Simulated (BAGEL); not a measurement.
# CASPT2(8,8)/cc-pVTZ (density fitting with qzvpp-jkfit) run of NaF (SMILES [F][Na])

What is the vertical ionisation energy of NaF at CASPT2(8,8)/cc-pVTZ (density fitting with qzvpp-jkfit)? 

The calculation is run with BAGEL 1.2.2.

9 further runs of the same task are left out: 9 set aside as unsound or not needed.

**What is known from experiment.**

All values here are compiled ones from reference works and refer to the gas-phase monomer, not to the rock-salt crystal, where the Na–F distance is much longer, nor to the dimer Na₂F₂, which is also present in the vapour. They serve as general benchmarks rather than fine tests.

Structural measurements give the equilibrium Na–F distance, listed as 192.6 pm [2] and as 1.93 Å [1]; the second agrees with the first after rounding.

Vibrational spectroscopy gives a harmonic stretching wavenumber of 536 cm⁻¹ for the gas-phase molecule [7]. Another compilation has 536.1 cm⁻¹ and calls it the fundamental [2], but this too is most probably the harmonic constant. The distinction matters for a calculation, because anharmonicity places the fundamental of NaF below its harmonic wavenumber by roughly 7 cm⁻¹, far more than the last digit quoted.

Electrical measurements give the dipole moment, which is large, as expected for a strongly ionic molecule. The compiled magnitudes are 8.12 D [1] and 8.16 D [6], with a further entry of 27.22 × 10⁻³⁰ C m [2], which is equivalent to the higher of the two. The difference of 0.04 D, or about half a per cent, is probably not scatter: the lower value appears to refer to the equilibrium distance and the higher to the vibrational ground state.

Thermochemical data give the enthalpy of formation of the gas from the elements as −69.2 kcal/mol at 298.15 K [8]; this is an old compiled value. For the energy needed to break the bond, the tabulated figures are 113.9 kcal/mol [4], 114.5 kcal/mol [5] and 115 kcal/mol [3]. These three span 1.1 kcal/mol, or about one per cent of the bond energy.

Sources

[1] a printed reference work, on thermodynamic properties and molecular dipole moments tables
[2] a printed reference work, on ionic bonding in gas-phase alkali halide molecules
[3] a printed reference work, on lone pairs, electronegativity and diatomic bond energies
[4] a printed reference work, on bonding in heteronuclear diatomic molecules
[5] a printed reference work, on polar covalence and bond energies of gaseous halides
[6] a printed reference work, on bond lengths and dipole moments of small molecules
[7] a printed reference work, on vibrational frequencies versus valence and coordination number
[8] a printed reference work, on thermodynamic tables of gaseous halides and elements

The runs below aren't set against these values.

## Step 1: The system as given

NaF: 2 atoms, total charge 0, spin state singlet. As SMILES, `[F][Na]`. The shape is that of a PBE0-D4/def2-TZVP optimisation.

Bond lengths: F1–Na2 1.922 Å.

## Step 2: A single-point energy at CASPT2(8,8)/cc-pVTZ (density fitting with qzvpp-jkfit)

calc.json

```json
{ "bagel" : [

{
  "title" : "molecule",
  "basis" : "cc-pvtz.json",
  "df_basis" : "qzvpp-jkfit",
  "angstrom" : "true",
  "geometry" : [
    { "atom" : "F", "xyz" : [   -0.804100,    0.240100,   -0.422400 ] },
    { "atom" : "Na", "xyz" : [    0.833600,   -0.300300,    0.426500 ] }
  ]
},
{
  "title" : "hf"
},
{
  "title" : "casscf",
  "nstate" : 1,
  "nact" : 8,
  "nclosed" : 6,
  "maxiter" : 200,
  "natocc" : "true"
},
{
  "title" : "print",
  "file" : "orbitals.molden",
  "orbitals" : "true"
},
{
  "title" : "smith",
  "method" : "caspt2",
  "ms" : "true",
  "xms" : "true",
  "sssr" : "true",
  "shift" : 0.0,
  "ncore" : 2
}

]}
```

The basis set cc-pVTZ is read from a file made from the Basis Set Exchange's data (not shown).

On the command line:

```
$ BAGEL_NUM_THREADS=1 BAGEL calc.json > calc.out
```

What it wrote:

```text
* using 1 threads per process

  ===============================================================
  ===============================================================

  *** Geometry ***

  { "atom" : "F", "xyz" : [     -1.519529,      0.453723,     -0.798220 ] },
  { "atom" : "Na", "xyz" : [      1.575276,     -0.567485,      0.805968 ] },

  Number of auxiliary basis functions:      189

  Since a DF basis is specified, we compute 2- and 3-index integrals:
    o Being stored without compression. Storage requirement is 0.006 GB

  Number of basis functions:       64
  Number of electrons      :       20

    * METHOD: MOLECULE                             0.04

  *** RHF ***

  === Nuclear Repulsion ===
    27.2549436056

      * DIIS with orbital gradients will be used.

  === RHF iteration (cc-pvtz.json) ===
      0       -261.12208822          0.03008215           0.01
      1       -261.19845159          0.02845057           0.01
      2       -261.36710036          0.00061984           0.01
      3       -261.36727925          0.00023202           0.01
      4       -261.36729462          0.00002947           0.01
      5       -261.36729504          0.00000574           0.01
      6       -261.36729506          0.00000184           0.01
      7       -261.36729507          0.00000043           0.01
      8       -261.36729507          0.00000010           0.01
      9       -261.36729507          0.00000002           0.01
     10       -261.36729507          0.00000000           0.01
    * SCF iteration converged.

    * Permanent dipole moment:
           (   -2.806898,     0.926206,    -1.454953) a.u.

    * METHOD: HF                                   0.11

  ---------------------------
      CASSCF calculation
  ---------------------------

    * nstate   :      1
    * nclosed  :      6
    * nact     :      8
    * nvirt    :     50
  === CASSCF iteration (cc-pvtz.json) ===

    * Using the second-order algorithm

      0  0      -261.36731670     2.28e-05      0.03

      1  0      -261.36783602     6.24e-04      0.05

      2  0      -261.39307588     5.91e-03      0.07

      3  0      -261.45706004     4.89e-03      0.08

      4  0      -261.49668583     2.81e-03      0.09

      5  0      -261.51195088     6.02e-04      0.09

      6  0      -261.51275211     2.11e-04      0.10

      7  0      -261.51276969     1.18e-04      0.10

      8  0      -261.51277198     5.56e-05      0.10

      9  0      -261.51277232     2.43e-05      0.10

     10  0      -261.51277237     1.03e-05      0.10

     11  0      -261.51277238     4.27e-06      0.10

     12  0      -261.51277238     1.78e-06      0.10

     13  0      -261.51277238     7.40e-07      0.10

     14  0      -261.51277238     3.11e-07      0.10

     15  0      -261.51277238     1.33e-07      0.09

     16  0      -261.51277238     5.75e-08      0.09

     17  0      -261.51277238     2.53e-08      0.08

     18  0      -261.51277238     1.14e-08      0.08

     19  0      -261.51277238     5.23e-09      0.07

    * Second-order optimization converged. *

     guess   0:   closed 1111....             open ........

  === FCI iteration ===

      0  0      -261.36495011     1.14e-02      0.00
      1  0      -261.50266343     3.60e-03      0.00
      2  0      -261.51223763     8.44e-04      0.00
      3  0      -261.51272356     2.39e-04      0.00
      4  0      -261.51276895     7.14e-05      0.00
      5  0      -261.51277229     1.30e-05      0.00
      6  0      -261.51277238     1.82e-06      0.00
      7  0      -261.51277238     2.79e-07      0.00
      8  0      -261.51277238     5.06e-08      0.00
      9  0      -261.51277238     5.36e-09      0.00
     10  0      -261.51277238     9.08e-10      0.00
     11  0      -261.51277238     1.44e-10      0.00
     12  0 *    -261.51277238     2.12e-11      0.00

     * ci vector, state   0, <S^2> = -0.0000
       2222....    -0.9822340952
       222.2...     0.0563783102
       22.2.2..     0.0563783102
       2.22..2.     0.0534870451

    * METHOD: CASSCF                               1.78

    * METHOD: PRINT                                0.01

  === SMITH program ===

    * freezing 2 orbitals

    * Approximate memory requirement for SMITH calulation per MPI process:
      o Storage requirement for T-amplitude, lambda, and residual is 0.01 GB
      o Storage requirement for MO integrals is 0.00 GB
    * Calculating and saving rdm4f

    * Zeroth order energy : state  0       -5.2167950815

    * CASPT2 iteration is performed using redundant basis

      ---- iteration ----

        0    -0.13616954     0.00858249      0.16
        1    -0.13766175     0.00235919      0.12
        2    -0.13778692     0.00045577      0.16
        3    -0.13779697     0.00017944      0.16
        4    -0.13779799     0.00002985      0.16
        5    -0.13779803     0.00001015      0.16
        6    -0.13779803     0.00000215      0.17
        7    -0.13779803     0.00000068      0.17

      -------------------

    * CASPT2 energy : state  0     -261.6505704132
        reference weight              0.9816605688

    * METHOD: SMITH                                2.26

  ===============================================================
```

It took 4.5 s on 1 thread of Arm Neoverse V1, shared host; peak memory 0.29 GiB.

## Step 3: The doublet cation

job.json

```json
{ "bagel": [

{
  "title": "molecule",
  "basis": "cc-pvtz.json",
  "df_basis": "qzvpp-jkfit",
  "angstrom": true,
  "geometry": [
    { "atom": "F", "xyz": [      -0.804100,       0.240100,      -0.422400 ] },
    { "atom": "Na", "xyz": [       0.833600,      -0.300300,       0.426500 ] }
  ]
},

{ "title": "hf", "charge": 2 },

{ "title": "casscf", "nstate": 1, "nact": 8, "nclosed": 6, "charge": 1, "nspin": 1, "maxiter": 200, "natocc": true },

{ "title": "print", "file": "orbitals.molden", "orbitals": true },

{ "title": "smith", "method": "caspt2", "ms": true, "xms": true, "sssr": true, "shift": 0.0, "ncore": 2 }

]}
```

The basis set cc-pVTZ is read from a file made from the Basis Set Exchange's data (not shown).

On the command line:

```
$ BAGEL_NUM_THREADS=1 BAGEL job.json > job.out
```

What it wrote:

```text
* using 1 threads per process

  ===============================================================
  ===============================================================

  *** Geometry ***

  { "atom" : "F", "xyz" : [     -1.519529,      0.453723,     -0.798220 ] },
  { "atom" : "Na", "xyz" : [      1.575276,     -0.567485,      0.805968 ] },

  Number of auxiliary basis functions:      189

  Since a DF basis is specified, we compute 2- and 3-index integrals:
    o Being stored without compression. Storage requirement is 0.006 GB

  Number of basis functions:       64
  Number of electrons      :       20

    * METHOD: MOLECULE                             0.04

  *** RHF ***

  === Nuclear Repulsion ===
    27.2549436056

      * DIIS with orbital gradients will be used.

  === RHF iteration (cc-pvtz.json) ===
      0       -260.02488383          0.01297194           0.00
      1       -260.06773948          0.00243779           0.01
      2       -260.06959922          0.00042520           0.01
      3       -260.06966242          0.00004202           0.01
      4       -260.06966284          0.00000397           0.01
      5       -260.06966284          0.00000026           0.01
      6       -260.06966284          0.00000005           0.01
      7       -260.06966284          0.00000000           0.01
    * SCF iteration converged.

    * Permanent dipole moment:
           (    0.348724,    -0.115070,     0.180761) a.u.

    * METHOD: HF                                   0.08

  ---------------------------
      CASSCF calculation
  ---------------------------

    * nstate   :      1
    * nclosed  :      6
    * nact     :      8
    * nvirt    :     50
  === CASSCF iteration (cc-pvtz.json) ===

    * Using the second-order algorithm

      0  0      -261.01930535     3.55e-02      0.03

      1  0      -261.06749946     1.51e-03      0.07

      2  0      -261.09688922     3.82e-03      0.06

      3  0      -261.12203847     1.26e-03      0.07

      4  0      -261.12623083     3.30e-04      0.08

      5  0      -261.12784365     2.34e-04      0.09

      6  0      -261.12913710     3.32e-04      0.07

      7  0      -261.13111954     2.69e-04      0.08

      8  0      -261.13121426     3.75e-05      0.09

      9  0      -261.13121985     1.79e-05      0.09

     10  0      -261.13124465     3.25e-05      0.08

     11  0      -261.13306719     2.38e-04      0.07

     12  0      -261.13502851     5.04e-04      0.09

     13  0      -261.13674294     4.71e-04      0.10

     14  0      -261.13981157     7.23e-04      0.09

     15  0      -261.15015634     1.48e-03      0.09

     16  0      -261.15991109     1.22e-03      0.09

     17  0      -261.16194440     5.36e-04      0.09

     18  0      -261.16219304     2.15e-04      0.10

     19  0      -261.16222393     8.53e-05      0.10

     20  0      -261.16222783     3.37e-05      0.10

     21  0      -261.16222833     1.32e-05      0.10

     22  0      -261.16222839     5.19e-06      0.10

     23  0      -261.16222840     2.04e-06      0.10

     24  0      -261.16222840     8.01e-07      0.10

     25  0      -261.16222840     3.19e-07      0.10

     26  0      -261.16222840     1.30e-07      0.10

     27  0      -261.16222840     5.49e-08      0.09

     28  0      -261.16222840     2.44e-08      0.08

     29  0      -261.16222840     1.15e-08      0.07

     30  0      -261.16222840     5.71e-09      0.07

    * Second-order optimization converged. *

     guess   0:   closed 111.....             open ...1....

  === FCI iteration ===

      0  0      -261.06519840     1.13e-02      0.00
      1  0      -261.15877277     2.57e-03      0.00
      2  0      -261.16214209     4.03e-04      0.00
      3  0      -261.16222426     8.23e-05      0.00
      4  0      -261.16222822     1.87e-05      0.00
      5  0      -261.16222840     2.59e-06      0.00
      6  0      -261.16222840     4.11e-07      0.00
      7  0      -261.16222840     5.31e-08      0.00
      8  0      -261.16222840     6.40e-09      0.00
      9  0      -261.16222840     7.55e-10      0.00
     10  0 *    -261.16222840     9.86e-11      0.00

     * ci vector, state   0, <S^2> = 0.7500
       222a....     0.9902204981

    * METHOD: CASSCF                               2.67

    * METHOD: PRINT                                0.01

  === SMITH program ===

    * freezing 2 orbitals

    * Approximate memory requirement for SMITH calulation per MPI process:
      o Storage requirement for T-amplitude, lambda, and residual is 0.01 GB
      o Storage requirement for MO integrals is 0.00 GB
    * Calculating and saving rdm4f

    * Zeroth order energy : state  0       -8.1588491413

    * CASPT2 iteration is performed using redundant basis

      ---- iteration ----

        0    -0.12399636     0.00706868      0.20
        1    -0.12498212     0.00192302      0.12
        2    -0.12504999     0.00027797      0.11
        3    -0.12505248     0.00009112      0.12
        4    -0.12505270     0.00001719      0.12
        5    -0.12505271     0.00000502      0.12
        6    -0.12505271     0.00000096      0.12

      -------------------

    * CASPT2 energy : state  0     -261.2872811182
        reference weight              0.9831948445

    * METHOD: SMITH                                1.95

  ===============================================================
```

Run time: 5.1 s. Hardware: 1 thread of Arm Neoverse V1, shared host; peak memory 0.25 GiB.

## Step 4: Outcome

Level: CASPT2(8,8)/cc-pVTZ (density fitting with qzvpp-jkfit), 2 core orbitals frozen.

| quantity | value |
| --- | --- |
| singlet NaF: total energy | -261.65057 Eh |
| doublet cation: total energy | -261.28728 Eh |
| vertical ionisation energy (to the doublet cation) | 9.886 eV |

What this shows: The vertical ionisation energy comes to 9.89 eV (228 kcal/mol).
